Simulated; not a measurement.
**doublet [P2]+: levels of theory compared**

Aim: a comparison of 6 runs (U-revPBE/STO-3G, U-wB97X/STO-3G, UBHLYP/STO-3G, UBLYP/STO-3G, RPA@PBE/STO-3G, UCCSDTQ/STO-3G) of doublet [P2]+. 

The calculation is run with an electronic-structure code.

36 further runs of the same task are left out: 13 that didn't finish, 23 set aside as unsound or not needed.

**What is known from experiment.**

Diphosphorus, P₂: measured properties of the free molecule

All the values here are for P₂ in the gas and are taken from reference works.

Spectroscopy gives the geometry and the vibration of the molecule in its electronic ground state, X ¹Σg⁺. Ultraviolet spectroscopy puts the equilibrium P–P distance at 1.8931 Å [8]. Other compiled equilibrium distances are 1.8939 Å [5] and 1.89 Å [7], so the two more closely quoted lengths differ by 0.0008 Å. The harmonic vibrational constant ωₑ is given as 780.89 cm⁻¹ [5] and 780.8 cm⁻¹ [7]. Both are harmonic constants, to be compared with a calculated harmonic frequency; the observed fundamental lies a few cm⁻¹ lower because the bond is anharmonic.

Ionisation of the neutral molecule requires 10.53 eV [9] or 10.56 eV [7], a difference of 0.03 eV.

For dissociation into two phosphorus atoms, the energy D₀ of the ground state is 5.031 eV [5]. A second compilation gives a dissociation energy of 5.03 eV [6], and a third gives a P–P bond energy of 117 kcal/mol [4], or about 5.1 eV. D₀ is counted from the lowest vibrational level, so the well depth from a static calculation has to be reduced by the zero-point energy, about 0.05 eV, before the two are compared.

Thermochemical data give the enthalpy of formation of the gas from white phosphorus. The compiled values are 144.0 ± 2 kJ/mol at 298.15 K [3] and 143.65 ± 2.1 kJ/mol [1], which agree well within their uncertainties. An older value, 33.82 kcal/mol at 298.15 K [2], is lower by roughly 2 kJ/mol. White phosphorus is not the most stable form of the element, and a calculation that takes black phosphorus as its reference should give a larger enthalpy of formation.

Sources

[1] a printed reference work, on standard thermodynamic properties of minerals and elements
[2] a printed reference work, on heats and free energies of formation of compounds
[3] a printed reference work, on standard thermochemical values of elements and compounds
[4] a printed reference work, on lone pairs, electronegativity and diatomic bond energies
[5] a printed reference work, on spectroscopic constants of diatomic molecules
[6] a printed reference work, on electron affinities and diatomic molecule dissociation energies
[7] a printed reference work, on atomic polarizabilities and spectroscopic constants of diatomic molecules
[8] a printed reference work, on gas-phase molecular structures of inorganic molecules
[9] a printed reference work, on ionic radii, ionisation potentials and electron affinities

This is context; the session makes no direct comparison.

### Step 1. Starting point

[P2]+ has 2 atoms, charge +1, and is taken as a doublet. As SMILES of the parent species, `P#P`. The bond length is the one measured for the parent species. That shape belongs to the parent species and isn't relaxed for this state.

Bond lengths: P1–P2 1.893 Å.

### Step 2. The energy at U-revPBE/STO-3G (run 1)

File job.yaml:

```yaml
basis:
  gaussian: {orbitals: STO-3G}
crystal:
  periodic: [false, false, false]
  atoms:
    - {symbol: P, position_ang: [0.000000, 0.000000, 0.000000]}
    - {symbol: P, position_ang: [0.000000, 0.000000, 1.893400]}
total_charge: 1
magnetization: {spin_polarized: true, initial_magnetization: 1}
hamiltonian: {xc: {name: revPBE}}
accuracy: high
```

On the command line:

```
$ dft run job.yaml --threads 1 --pin off --max-ram 2610MiB --events-out events.jsonl --progress --plain --runs-dir runs
```

Log:

```text
Warning: RAYON_NUM_THREADS=1 ignored (pool sized by the plan → 1); use --threads N
Functional definition: revPBE
  name "revPBE"
  parameter kappa = 1.245
  parameter beta = 0.06672455060314922
  exchange = pbe_x(kappa = kappa, mu = beta*pi^2/3)
  correlation = pbe_c(beta = beta)
299 factors; integrals over basis functions are off by at most 6.0e-9 eV
mean field evaluation 1: about -18354.8298 eV, gradient 2.6e0 eV
mean field evaluation 2: about -18354.8150 eV, gradient 3.8e0 eV
mean field evaluation 4: about -18354.9900 eV, gradient 4.6e-2 eV
mean field evaluation 8: about -18354.9703 eV, gradient 3.2e-2 eV
mean field evaluation 16: about -18354.9703 eV, gradient 1.1e-6 eV
mean field evaluation 32: about -18354.9717 eV, gradient 9.1e-8 eV
mean field evaluation 64: about -18354.8978 eV, gradient 2.9e-1 eV
mean field -18354.97174976 eV, -674.5327703569 hartree, gradient 9.0e-8 eV, S^2 0.752767; 10 other end points of the search recorded, 0 dependent functions left out
reference -18354.97175134 eV, -674.5327704151 hartree; 15, 14 occupied and 3, 4 virtual orbitals, 299 factors
Total energy: -18354.97175134 eV, -674.5327704151 hartree
```

It took 3.9 s on 1 thread of Arm Neoverse V2, shared host; peak memory 0.1 GiB.

### Step 3. The energy at U-wB97X/STO-3G (run 2)

File run.yaml:

```yaml
crystal:
  periodic: [false, false, false]
  atoms:
    - {symbol: P, position_ang: [0.000000, 0.000000, 0.000000]}
    - {symbol: P, position_ang: [0.000000, 0.000000, 1.893400]}
basis:
  gaussian: {orbitals: STO-3G}
total_charge: 1
magnetization: {spin_polarized: true, initial_magnetization: 1}
hamiltonian: {xc: {name: wB97X}}
accuracy: high
```

On the command line:

```
$ dft run run.yaml --threads 1 --pin off --max-ram 2610MiB --events-out events.jsonl --progress --plain --runs-dir runs
```

Log:

```text
Warning: RAYON_NUM_THREADS=1 ignored (pool sized by the plan → 1); use --threads N
Functional definition: wB97X
  name "wB97X"
  parameter omega = 0.3/bohr
  parameter cx = 0.157706
  parameter cx1 = 0.726479
  parameter cx2 = 1.04760
  parameter cx3 = -5.70635
  parameter cx4 = 13.2794
  parameter css1 = -4.33879
  parameter css2 = 18.2308
  parameter css3 = -31.7430
  parameter css4 = 17.2901
  parameter cos1 = 2.37031
  parameter cos2 = -11.3995
  parameter cos3 = 6.58405
  parameter cos4 = -3.78132
  exchange = spin_sum(e_x_unif_sr(omega)*poly(b97_u_x, 1 - cx, cx1, cx2, cx3, cx4)) + cx*exact_x_sr(omega)
      + exact_x_lr(omega)
  correlation = spin_sum(e_c_pw_same_spin*poly(b97_u_same, 1, css1, css2, css3, css4))
      + integral(e_c_pw_opposite_spin*poly(b97_u_opposite, 1, cos1, cos2, cos3, cos4))
299 factors; integrals over basis functions are off by at most 6.0e-9 eV
105 factors; integrals over basis functions are off by at most 1.1e-9 eV
mean field evaluation 1: about -18357.6079 eV, gradient 2.1e0 eV
mean field evaluation 2: about -18357.6525 eV, gradient 2.8e-1 eV
mean field evaluation 4: about -18357.6445 eV, gradient 5.8e-2 eV
mean field evaluation 8: about -18357.6446 eV, gradient 1.8e-4 eV
mean field evaluation 16: about -18357.6446 eV, gradient 1.0e-7 eV
mean field -18357.64458905 eV, -674.6309953891 hartree, gradient 1.7e-9 eV, S^2 0.750202; 2 other end points of the search recorded, 0 dependent functions left out
reference -18357.64458795 eV, -674.6309953489 hartree; 15, 14 occupied and 3, 4 virtual orbitals, 299 factors
Total energy: -18357.64458795 eV, -674.6309953489 hartree
```

It took 6.3 s on 1 thread of Arm Neoverse V2, shared host; peak memory 0.3 GiB.

Run 3 isn't shown in full; the table further down has it.

### Step 4. A single-point energy at UBLYP/STO-3G (run 4)

File in.yaml:

```yaml
crystal:
  periodic: [false, false, false]
  atoms:
    - {symbol: P, position_ang: [0.000000, 0.000000, 0.000000]}
    - {symbol: P, position_ang: [0.000000, 0.000000, 1.893400]}
basis:
  gaussian:
    orbitals: STO-3G
total_charge: 1
magnetization:
  spin_polarized: true
  initial_magnetization: 1
hamiltonian:
  xc: {name: BLYP}
accuracy: high
```

On the command line:

```
$ dft run in.yaml --threads 1 --pin off --max-ram 2610MiB --events-out events.jsonl --progress --plain --runs-dir runs
```

Log:

```text
Warning: RAYON_NUM_THREADS=1 ignored (pool sized by the plan → 1); use --threads N
Functional definition: BLYP
  name "BLYP"
  parameter beta = 0.0042
  parameter a = 0.04918
  parameter b = 0.132
  parameter c = 0.2533
  parameter d = 0.349
  exchange = b88_x(beta = beta)
  correlation = lyp_c(a = a, b = b, c = c, d = d)
299 factors; integrals over basis functions are off by at most 6.0e-9 eV
mean field evaluation 1: about -18356.7991 eV, gradient 2.6e0 eV
mean field evaluation 2: about -18356.7523 eV, gradient 3.8e0 eV
mean field evaluation 4: about -18356.9266 eV, gradient 2.6e-2 eV
mean field evaluation 8: about -18356.9062 eV, gradient 3.0e-2 eV
mean field evaluation 16: about -18356.9062 eV, gradient 2.3e-6 eV
mean field evaluation 32: about -18356.9151 eV, gradient 2.9e-6 eV
mean field evaluation 64: about -18356.8637 eV, gradient 2.8e-1 eV
mean field -18356.91505816 eV, -674.6041856236 hartree, gradient 5.6e-8 eV, S^2 0.752741; 10 other end points of the search recorded, 0 dependent functions left out
reference -18356.91508614 eV, -674.6041866516 hartree; 15, 14 occupied and 3, 4 virtual orbitals, 299 factors
Total energy: -18356.91508614 eV, -674.6041866516 hartree
```

It took 3.3 s on 1 thread of Arm Neoverse V2, shared host; peak memory 0.1 GiB.

Run 5 isn't shown in full; the table further down has it.

### Step 5. A single-point energy at UCCSDTQ/STO-3G (run 6)

File molecule.yaml:

```yaml
crystal:
  periodic: [false, false, false]
  atoms:
    - symbol: P
      position_ang: [0.000000, 0.000000, 0.000000]
    - symbol: P
      position_ang: [0.000000, 0.000000, 1.893400]
basis:
  gaussian: {orbitals: STO-3G}
total_charge: 1
accuracy: high
correlation: {method: ccsdtq, frozen_orbitals: {P: 5}}
scf: {omitted_lower_state_checks: [cluster_reference, increment]}
magnetization: {spin_polarized: true, initial_magnetization: 1}
```

On the command line:

```
$ dft run molecule.yaml --threads 1 --pin off --max-ram 2610MiB --events-out events.jsonl --progress --plain --runs-dir runs
```

Log:

```text
Warning: RAYON_NUM_THREADS=1 ignored (pool sized by the plan → 1); use --threads N
[... 15 lines left out ...]
10 core orbitals not correlated: weight in the atoms' cores, before any rotation towards them, 1.000 or more for the frozen orbitals, at most 0.000 for the correlated occupied ones
[... 54 lines left out ...]
Total energy: -18331.75834795 eV, -673.6796935750 hartree
Checks for a lower state left out: cluster_reference, increment
```

Wall time 17 s (1 thread of Arm Neoverse V2, shared host); peak memory 0.26 GiB.

### Step 6. Overview of the runs

```tsv
run	level	frozen core orbitals	energy (Eh)	⟨S²⟩	wall time
1	U-revPBE/STO-3G	–	-674.532770	0.753	3.9 s
2	U-wB97X/STO-3G	–	-674.630995	0.750	6.3 s
3	UBHLYP/STO-3G	–	-674.663467	0.750	1.1 s
4	UBLYP/STO-3G	–	-674.604187	0.753	3.3 s
5	RPA@PBE/STO-3G	10	-673.724094	0.752	7.2 s
6	UCCSDTQ/STO-3G	10	-673.679694	2.034	17 s
```

### Step 7. Outcome

```
                                           quantity          value
                                run 6: total energy  -673.67969 Eh
run 6: correlation energy (10 core orbitals frozen)     -108.8 mEh
           run 6: ⟨S²⟩ of the reference determinant          2.034
                               run 6: T1 diagnostic          0.152
```

**Reading.** Totals of different functionals can't be ranked against each other. In runs 1, 2, 3, 4, 5, 6 the basis is minimal, so the values are rough. Spin contamination of the reference: run 6 ⟨S²⟩ = 2.03. Where it is this large, the reference is a mixture of spin states, and values that rest on it are in doubt. All runs together took 38 s, the longest 17 s.
